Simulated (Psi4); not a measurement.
# GeCl4 (germanium tetrachloride): a chain of runs, part 2 of 3

Psi4 1.11. Earlier steps stand in the parts before.

## Step 3: The doublet cation: the energy at UB3LYP/def2-SVPD (density fitting) (run 2)

Contents of cl4ge.py:

```python
import psi4

psi4.set_memory('1600 MB')
psi4.set_num_threads(1)
psi4.core.set_output_file('output.dat', False)

mol = psi4.geometry("""
1 2
Cl    -1.004940    -0.083110     1.902527
Ge    -0.000346     0.000460    -0.000371
Cl     1.658783    -1.371829     0.006552
Cl    -1.374657    -0.546565    -1.565619
Cl     0.721646     2.000496    -0.342563
symmetry c1
""")

psi4.set_options(dict(reference='uks'))

E, wfn = psi4.energy("b3lyp/def2-SVPD", molecule=mol, return_wfn=True)
print(f'b3lyp/def2-SVPD energy: {E:.10f} Eh')
```

On the command line:

```console
$ python cl4ge.py
```

output.dat (excerpt; [...] marks lines left out):

```text
[...]
  Running in c1 symmetry.
[...]
  Nuclear repulsion =  795.647725980372797
[...]
  Multiplicity = 2
[...]
  Nalpha       = 50
  Nbeta        = 49
[...]
    Number of basis functions: 146
[...]
   @DF-UKS iter   1: -3915.60108300689308   -1.56604e+00   1.63421e-02 ADIIS/DIIS
[...]
   @DF-UKS iter  20: -3916.83289557413991   -4.03970e-08   3.49880e-07 DIIS
[...]
   @S^2 Observed:                7.534695553E-01
[...]
  @DF-UKS Final Energy: -3916.83289557413991
   => Energetics <=
    Nuclear Repulsion Energy =            795.6477259803727975
    One-Electron Energy =               -6998.9754517430574197
    Two-Electron Energy =                2440.8469594348762257
    DFT Exchange-Correlation Energy =    -154.3521292463310886
    Empirical Dispersion Energy =           0.0000000000000000
    VV10 Nonlocal Energy =                  0.0000000000000000
    Total Energy =                      -3916.8328955741399113
[...]
```

Standard output:

```text
b3lyp/def2-SVPD energy: -3916.8328955741 Eh
```

It took 18 s on 1 thread of Intel Xeon 6975P-C (Granite Rapids), shared host; peak memory 0.71 GiB.

## Step 4: The doublet cation: a structure relaxation at UB3LYP/def2-SVPD (density fitting) (run 3)

Contents of cl4ge.inp:

```
memory 1600 mb

molecule {
  1 2
  Cl    -1.004940    -0.083110     1.902527
  Ge    -0.000346     0.000460    -0.000371
  Cl     1.658783    -1.371829     0.006552
  Cl    -1.374657    -0.546565    -1.565619
  Cl     0.721646     2.000496    -0.342563
  symmetry c1
}

set reference uks
set geom_maxiter 50

opt('b3lyp/def2-SVPD')
print_variables()
```

On the command line:

```console
$ psi4 -i cl4ge.inp -o cl4ge.out -n 1
```

cl4ge.out:

```text
Psi4 1.11 release

gradient() will perform analytic gradient computation.

   => Loading Basis Set <=

    Name: DEF2-SVPD
    Role: ORBITAL
    Keyword: BASIS

         ---------------------------------------------------------
                                   SCF
                              UKS Reference
                        1 Threads,   1525 MiB Core
         ---------------------------------------------------------

  ==> Geometry <==

    Molecular point group: c1
    Full point group: C1

    Geometry (in Angstrom), charge = 1, multiplicity = 2:

       Center              X                  Y                   Z               Mass
    ------------   -----------------  -----------------  -----------------  -----------------
         CL          -1.004956451890    -0.083104177355     1.902508560492    34.968852682000
         GE          -0.000362451890     0.000465822645    -0.000389439508    73.921177761000
         CL           1.658766548110    -1.371823177355     0.006533560492    34.968852682000
         CL          -1.374673451890    -0.546559177355    -1.565637439508    34.968852682000
         CL           0.721629548110     2.000501822645    -0.342581439508    34.968852682000

  Running in c1 symmetry.

  Rotational constants: A =      0.03901  B =      0.03899  C =      0.03894 [cm^-1]
  Rotational constants: A =   1169.62461  B =   1168.89194  C =   1167.49581 [MHz]
  Nuclear repulsion =  795.647725980372797

  Charge       = 1
  Multiplicity = 2
  Electrons    = 99
  Nalpha       = 50
  Nbeta        = 49

  ==> Algorithm <==

  SCF Algorithm Type is DF.
  DIIS enabled.
  MOM disabled.
  Fractional occupation disabled.
  Guess Type is SAD.
  Energy threshold   = 1.00e-08
  Density threshold  = 1.00e-08
  Integral threshold = 1.00e-12

  ==> Primary Basis <==

  Basis Set: DEF2-SVPD
    Blend: DEF2-SVPD
    Number of shells: 58
    Number of basis functions: 146
    Number of Cartesian functions: 158
    Spherical Harmonics?: true
    Max angular momentum: 2

  ==> DFT Potential <==

   => LibXC <=

    Version 7.1.2

   => Composite Functional: B3LYP <=

    B3LYP Hyb-GGA Exchange-Correlation Functional

    Deriv               =              1
    GGA                 =           TRUE
    Meta                =          FALSE

    Exchange Hybrid     =           TRUE
    MP2 Hybrid          =          FALSE

   => Exchange Functionals <=

    0.0800   Slater exchange
    0.7200         Becke 88

   => Exact (HF) Exchange <=

    0.2000               HF

   => Correlation Functionals <=

    0.1900   Vosko, Wilk & Nusair (VWN5_RPA)
    0.8100   Lee, Yang & Parr

   => LibXC Density Thresholds  <==

    XC_HYB_GGA_XC_B3LYP:  1.00E-15

   => Molecular Quadrature <=

    Radial Scheme          =       TREUTLER
    Pruning Scheme         =           NONE
    Nuclear Scheme         =       TREUTLER

    Blocking Scheme        =         OCTREE
    BS radius alpha        =              1
    Pruning alpha          =              1
    Radial Points          =             75
    Spherical Points       =            302
    Total Points           =         107737
    Total Blocks           =            920
    Max Points             =            256
    Max Functions          =            134
    Weights Tolerance      =       1.00E-15

   => Loading Basis Set <=

    Name: (DEF2-SVPD AUX)
    Role: JKFIT
    Keyword: DF_BASIS_SCF

  ==> Integral Setup <==

  DFHelper Memory: AOs need 0.130 GiB; user supplied 0.783 GiB.
  SCF_SUBTYPE=INCORE selected. In-core MEM_DF algorithm will be used.
  Using in-core AOs.

  ==> MemDFJK: Density-Fitted J/K Matrices <==

    J tasked:                   Yes
    K tasked:                   Yes
    wK tasked:                   No
    Memory [MiB]:               801
    Algorithm:                 Core
    Schwarz Cutoff:           1E-12
    Mask sparsity (%):       2.9086
    Fitting Condition:        1E-10

   => Auxiliary Basis Set <=

  Basis Set: (DEF2-SVPD AUX)
    Blend: DEF2-UNIVERSAL-JKFIT
    Number of shells: 212
    Number of basis functions: 778
    Number of Cartesian functions: 991
    Spherical Harmonics?: true
    Max angular momentum: 5

  Cached 100.0% of DFT collocation blocks in 0.335 [GiB].

  Minimum eigenvalue in the overlap matrix is 4.5405408560E-04.
  Reciprocal condition number of the overlap matrix is 6.1861492724E-05.
    Using symmetric orthogonalization.

  ==> Pre-Iterations <==

  SCF Guess: Superposition of Atomic Densities via on-the-fly atomic UHF (no occupation information).

   -------------------------
    Irrep   Nso     Nmo
   -------------------------
     A        146     146
   -------------------------
    Total     146     146
   -------------------------

  ==> Iterations <==

                           Total Energy        Delta E     RMS |[F,P]|

[... 2 lines left out ...]
   @DF-UKS iter   2: -3912.27762665615046    3.32346e+00   3.41277e-02 ADIIS/DIIS
[... 3 lines left out ...]
   @DF-UKS iter   6: -3916.83199151720237   -3.86883e-03   1.94884e-04 ADIIS/DIIS
[... 3 lines left out ...]
   @DF-UKS iter  10: -3916.83263775197520   -3.72533e-05   2.24531e-05 DIIS
[... 3 lines left out ...]
   @DF-UKS iter  14: -3916.83286372092698   -3.51404e-05   7.00855e-06 DIIS
[... 3 lines left out ...]
   @DF-UKS iter  18: -3916.83289531547280   -4.40221e-07   2.27745e-06 DIIS
[... 3 lines left out ...]
   @DF-UKS iter  22: -3916.83289561938909   -3.99677e-09   3.26408e-07 DIIS
[... 3 lines left out ...]
   @DF-UKS iter  26: -3916.83289564163942   -5.43332e-09   8.42220e-08 DIIS
[... 3 lines left out ...]
   @DF-UKS iter  30: -3916.83289564601137   -2.85127e-10   2.23071e-08 DIIS
[... 11 lines left out ...]
   @Spin Contamination Metric:   3.473223611E-03
[... 3 lines left out ...]
   @S   Observed:                5.000000000E-01
[... 50 lines left out ...]
    One-Electron Energy =               -6998.9750856348100569
[... 3 lines left out ...]
    VV10 Nonlocal Energy =                  0.0000000000000000
[... 26 lines left out ...]
 Dipole Z            :         -0.0011825            0.0028970            0.0017146
[... 128 lines left out ...]
	   Step    Total Energy     Delta E     Max Force     RMS Force      Max Disp      RMS Disp   ~
[... 130 lines left out ...]
   @DF-UKS iter   0: -3916.83292996827186   -3.91683e+03   3.15611e-04
[... 3 lines left out ...]
   @DF-UKS iter   4: -3916.83312613591488   -7.98007e-07   2.50281e-06 DIIS
[... 3 lines left out ...]
   @DF-UKS iter   8: -3916.83312624669907   -3.60660e-09   1.00226e-07 DIIS
[... 3 lines left out ...]
   @DF-UKS iter  12: -3916.83312624867949   -2.77396e-11   6.68967e-09 DIIS
[... 11 lines left out ...]
   @S^2 Observed:                7.534476742E-01
[... 10 lines left out ...]
  @DF-UKS Final Energy: -3916.83312624867949
[... 6 lines left out ...]
    DFT Exchange-Correlation Energy =    -154.3517994292007813
[... 26 lines left out ...]
 Dipole X            :         -0.0001473            0.0012907            0.0011433
[... 92 lines left out ...]
	                                 ==> Convergence Check <==
[... 78 lines left out ...]
    Weights Tolerance      =       1.00E-15
[... 34 lines left out ...]
   @DF-UKS iter   2: -3916.83336740521509   -1.48732e-06   3.13784e-05 DIIS
[... 3 lines left out ...]
   @DF-UKS iter   6: -3916.83338144692289   -9.54319e-08   1.91808e-06 DIIS
[... 3 lines left out ...]
   @DF-UKS iter  10: -3916.83338150649661   -3.51974e-10   1.16788e-07 DIIS
[... 3 lines left out ...]
  Energy and wave function converged.
[... 11 lines left out ...]
   @S   Expected:                5.000000000E-01
[... 13 lines left out ...]
    Nuclear Repulsion Energy =            795.5293309787425642
[... 3 lines left out ...]
    Empirical Dispersion Energy =           0.0000000000000000
[... 26 lines left out ...]
 Dipole Y            :          0.0007250           -0.0043336           -0.0036087
[... 93 lines left out ...]
	Measures of convergence in internal coordinates in au.
[... 107 lines left out ...]
                           Total Energy        Delta E     RMS |[F,P]|
[... 4 lines left out ...]
   @DF-UKS iter   3: -3916.83338196728801   -1.77598e-06   3.50157e-06 DIIS
[... 3 lines left out ...]
   @DF-UKS iter   7: -3916.83338216322772   -1.75851e-09   7.10919e-08 DIIS
[... 3 lines left out ...]
   @DF-UKS iter  11: -3916.83338216358698   -5.86624e-11   2.10159e-08 DIIS
[... 11 lines left out ...]
   @Spin Contamination Metric:   3.369936452E-03
[... 3 lines left out ...]
   @S   Observed:                5.000000000E-01
[... 50 lines left out ...]
    One-Electron Energy =               -6999.1368499207446803
[... 3 lines left out ...]
    VV10 Nonlocal Energy =                  0.0000000000000000
[... 26 lines left out ...]
 Dipole Z            :         -0.0012871            0.0040556            0.0027684
[... 10 lines left out ...]
  ==> Geometry <==

    Molecular point group: c1
    Full point group: C1

    Geometry (in Angstrom), charge = 1, multiplicity = 2:

       Center              X                  Y                   Z               Mass
    ------------   -----------------  -----------------  -----------------  -----------------
         CL          -0.939202053005    -0.062096480798     1.937094020437    34.968852682000
         GE          -0.000352936236     0.000692956048    -0.000545173626    73.921177761000
         CL           1.609909222915    -1.429953164074     0.020527140495    34.968852682000
         CL          -1.318241309253    -0.534722580059    -1.617141699586    34.968852682000
         CL           0.648280216501     2.025307374836    -0.339327010709    34.968852682000

  Nuclear repulsion =  795.733502284368342

   => Molecular Quadrature <=

    Radial Scheme          =       TREUTLER
    Pruning Scheme         =           NONE
    Nuclear Scheme         =       TREUTLER

    Blocking Scheme        =         OCTREE
    BS radius alpha        =              1
    Pruning alpha          =              1
    Radial Points          =             75
    Spherical Points       =            302
    Total Points           =         107881
    Total Blocks           =            925
    Max Points             =            256
    Max Functions          =            134
    Weights Tolerance      =       1.00E-15

  -Total Gradient:
     Atom            X                  Y                   Z
    ------   -----------------  -----------------  -----------------
       1       -0.000022763082     0.000040033897     0.000047988364
       2        0.000037990290     0.000030321422    -0.000006055155
       3        0.000013509233    -0.000005568282     0.000006986282
       4        0.000009849906     0.000016777431    -0.000035011774
       5       -0.000045333338    -0.000079823754    -0.000035682728

	total time  =          3 seconds =       0.05 minutes

    			-----------------------------------------

    			 OPTKING 3.0: for geometry optimizations

    			        with contributions from

    			-----------------------------------------

	                            ===> Fragment 1 <==

	 Z (Atomic Numbers)          Masses                          Geom
	      17.000000            34.968853         -1.77483466 -0.11734534  3.66057718
	      32.000000            73.921178         -0.00066695  0.00130950 -0.00103023
	      17.000000            34.968853          3.04228752 -2.70221985  0.03879067
	      17.000000            34.968853         -2.49111504 -1.01047923 -3.05595492
	      17.000000            34.968853          1.22507206  3.82727626 -0.64123512

	 - Coordinate -           - BOHR/RAD -       - ANG/DEG -
	 R(1,2)           =         4.070518           2.154025
	 R(2,3)           =         4.070655           2.154098
	 R(2,4)           =         4.069228           2.153342
[... 18 lines of this table left out ...]
	 O(5,2,3,4)       =         0.932745          53.442343

	        --- Internal Coordinate Step in ANG or DEG, aJ/ANG or AJ/DEG ---
	-------------------------------------------------------------------------------
	           Coordinate      Previous         Force          Change          New
	           ----------      --------        ------          ------        ------
	               R(1,2)       2.15403       -0.00046       -0.00016       2.15386
	               R(2,3)       2.15410       -0.00012       -0.00006       2.15404
	               R(2,4)       2.15334       -0.00010       -0.00004       2.15330
[... 18 lines of this table left out ...]
	           O(5,2,3,4)      53.44234       -0.00000       -0.00826      53.43408
	-------------------------------------------------------------------------------

	                                 ==> Convergence Check <==

	Measures of convergence in internal coordinates in au.

	Criteria marked as inactive (o), active & met (*), and active & unmet ( ).

	----------------------------------------------------------------------------------------------
	   Step    Total Energy     Delta E     Max Force     RMS Force      Max Disp      RMS Disp
	----------------------------------------------------------------------------------------------
	  Convergence Criteria     1.00e-06 *    3.00e-04 *             o    1.20e-03 *             o
	----------------------------------------------------------------------------------------------
	     4   -3916.83338216   -6.57e-07 *    8.37e-05 *    2.89e-05 o    6.39e-04 *    3.46e-04 o  ~
	----------------------------------------------------------------------------------------------

Next Geometry in Ang
	Fragment 1 (Ang)

	   Cl  -0.9395982405  -0.0623326648   1.9366256880
	   Ge  -0.0003659740   0.0007879374  -0.0006350964
	   Cl   1.6100809234  -1.4295613964   0.0204549807
	   Cl  -1.3187096242  -0.5351136082  -1.6166441179
	   Cl   0.6489860562   2.0254478379  -0.3391941774

    Final optimized geometry and variables:
    Molecular point group: c1
    Full point group: C1

    Geometry (in Angstrom), charge = 1, multiplicity = 2:

    CL          -0.939202053005    -0.062096480798     1.937094020437
    GE          -0.000352936236     0.000692956048    -0.000545173626
    CL           1.609909222915    -1.429953164074     0.020527140495
    CL          -1.318241309253    -0.534722580059    -1.617141699586
    CL           0.648280216501     2.025307374836    -0.339327010709

  Variable Map:
  ----------------------------------------------------------------------------
  "CURRENT ENERGY"              =>   -3916.833382163654
  "CURRENT REFERENCE ENERGY"    =>   -3916.833382163654
  "DD SOLVATION ENERGY"         =>       0.000000000000
  "DFT FUNCTIONAL TOTAL ENERGY" =>   -3916.833382163654
  "DFT TOTAL ENERGY"            =>   -3916.833382163654
  "DFT VV10 ENERGY"             =>       0.000000000000
  "DFT XC ENERGY"               =>    -154.351946052608
  "GRID ELECTRONS ALPHA"        =>      49.999999125040
  "GRID ELECTRONS BETA"         =>      48.999998969652
  "GRID ELECTRONS TOTAL"        =>      98.999998094691
  "NUCLEAR REPULSION ENERGY"    =>     795.733502284368
  "ONE-ELECTRON ENERGY"         =>   -6999.136849920745
  "OPTIMIZATION ITERATIONS"     =>       4.000000000000
  "PCM POLARIZATION ENERGY"     =>       0.000000000000
  "PE ENERGY"                   =>       0.000000000000
  "SCF ITERATION ENERGY"        =>   -3916.833382163654
  "SCF ITERATIONS"              =>      13.000000000000
  "SCF TOTAL ENERGY"            =>   -3916.833382163654
  "TWO-ELECTRON ENERGY"         =>    2440.921911525331
  "XC GRID RADIAL POINTS"       =>      75.000000000000
  "XC GRID SPHERICAL POINTS"    =>     302.000000000000
  "XC GRID TOTAL POINTS"        =>  107881.000000000000

  Array Variable Map:
  ----------------------------------------------------------------------------
  "CURRENT DIPOLE"              =>       0.001157089668 ... 0.002768418834 1 by 3
  "CURRENT GRADIENT"            =>      -0.000022763082 ... -0.000035682728 5 by 3
  "DFT TOTAL GRADIENT"          =>      -0.000022763082 ... -0.000035682728 5 by 3
  "SCF DIPOLE"                  =>       0.001157089668 ... 0.002768418834 1 by 3
  "SCF TOTAL ENERGIES"          =>   -3916.834476011987 ... -3916.833382163654 1 by 14
  "SCF TOTAL GRADIENT"          =>      -0.000022763082 ... -0.000035682728 5 by 3

    Psi4 run time: 0:01:04.96

[set-up sections that repeat, and orbital energies of the middle runs, are left out above]
```

The script printed:

```text
Optimizer: Optimization complete!
```

It took 66 s on 1 thread of Intel Xeon 6975P-C (Granite Rapids), shared host; peak memory 0.79 GiB.

Steps, from the record of the run:

```
step  energy from the first frame kept (eV)  largest force (eV/Å)
   0                                 0.0000                0.0956
   1                                -0.0063                0.0710
   2                                -0.0132                0.0191
   3                                -0.0132                0.0051
```

After the run. Bond lengths: Cl1–Ge2 2.154 Å, Ge2–Cl3 2.154 Å, Ge2–Cl4 2.153 Å, Ge2–Cl5 2.153 Å. Angles: Cl1–Ge2–Cl3 107.3°, Cl1–Ge2–Cl4 113.7°, Cl1–Ge2–Cl5 107.5°, Cl3–Ge2–Cl4 107.4°, Cl3–Ge2–Cl5 113.6°, Cl4–Ge2–Cl5 107.5°.

## Step 5: The doublet anion: a single-point energy at UB3LYP/def2-SVPD (density fitting) (run 4)

Contents of cl4ge.xyz:

```xyz
5
Cl4Ge
Cl    -1.004940    -0.083110     1.902527
Ge    -0.000346     0.000460    -0.000371
Cl     1.658783    -1.371829     0.006552
Cl    -1.374657    -0.546565    -1.565619
Cl     0.721646     2.000496    -0.342563
```

Contents of job.py:

```python
import psi4

psi4.set_memory('1600 MB')
psi4.set_num_threads(1)
psi4.core.set_output_file('cl4ge.out', False)

with open('cl4ge.xyz') as f:
    atoms = ''.join(f.readlines()[2:])
molecule = psi4.geometry('-1 2\n' + atoms + 'symmetry c1')

psi4.set_options(dict(basis='def2-SVPD', reference='uks'))

e, wfn = psi4.energy('B3LYP', molecule=molecule, return_wfn=True)
print(f'total energy {e:.8f} hartree = {e * 27.211386:.5f} eV')
for k, v in sorted(psi4.core.scalar_variables().items()):
    print(f'{k:45s} {v:18.10f}')
```

On the command line:

```console
$ python job.py
```

cl4ge.out (excerpt; [...] marks lines left out):

```text
[...]
  Running in c1 symmetry.
[...]
  Nuclear repulsion =  795.647725980372797
[...]
  Multiplicity = 2
[...]
  Nalpha       = 51
  Nbeta        = 50
[...]
    Number of basis functions: 146
[...]
   @DF-UKS iter   1: -3915.89697181117253   -1.86193e+00   1.67757e-02 DIIS/ADIIS
[...]
   @DF-UKS iter   9: -3917.30654166419299   -2.48074e-08   1.25190e-07 DIIS
[...]
   @S^2 Observed:                7.513261525E-01
[...]
  @DF-UKS Final Energy: -3917.30654166419299
   => Energetics <=
    Nuclear Repulsion Energy =            795.6477259803727975
    One-Electron Energy =               -7040.3233172302770981
    Two-Electron Energy =                2482.2811936073326251
    DFT Exchange-Correlation Energy =    -154.9121440216206906
    Empirical Dispersion Energy =           0.0000000000000000
    VV10 Nonlocal Energy =                  0.0000000000000000
    Total Energy =                      -3917.3065416641929914
[...]
```

On the terminal:

```text
total energy -3917.30654166 hartree = -106595.34039 eV
CURRENT ENERGY                                  -3917.3065416642
CURRENT REFERENCE ENERGY                        -3917.3065416642
DD SOLVATION ENERGY                                 0.0000000000
DFT FUNCTIONAL TOTAL ENERGY                     -3917.3065416642
DFT TOTAL ENERGY                                -3917.3065416642
DFT VV10 ENERGY                                     0.0000000000
DFT XC ENERGY                                    -154.9121440216
GRID ELECTRONS ALPHA                               51.0000009507
GRID ELECTRONS BETA                                50.0000008390
GRID ELECTRONS TOTAL                              101.0000017897
NUCLEAR REPULSION ENERGY                          795.6477259804
ONE-ELECTRON ENERGY                             -7040.3233172303
PCM POLARIZATION ENERGY                             0.0000000000
PE ENERGY                                           0.0000000000
SCF ITERATION ENERGY                            -3917.3065416642
SCF ITERATIONS                                      9.0000000000
SCF TOTAL ENERGY                                -3917.3065416642
TWO-ELECTRON ENERGY                              2482.2811936073
XC GRID RADIAL POINTS                              75.0000000000
XC GRID SPHERICAL POINTS                          302.0000000000
XC GRID TOTAL POINTS                           107737.0000000000
```

Wall time 11 s (1 thread of Intel Xeon 6975P-C (Granite Rapids), shared host); peak memory 0.71 GiB.

[end of part 2 of 3]
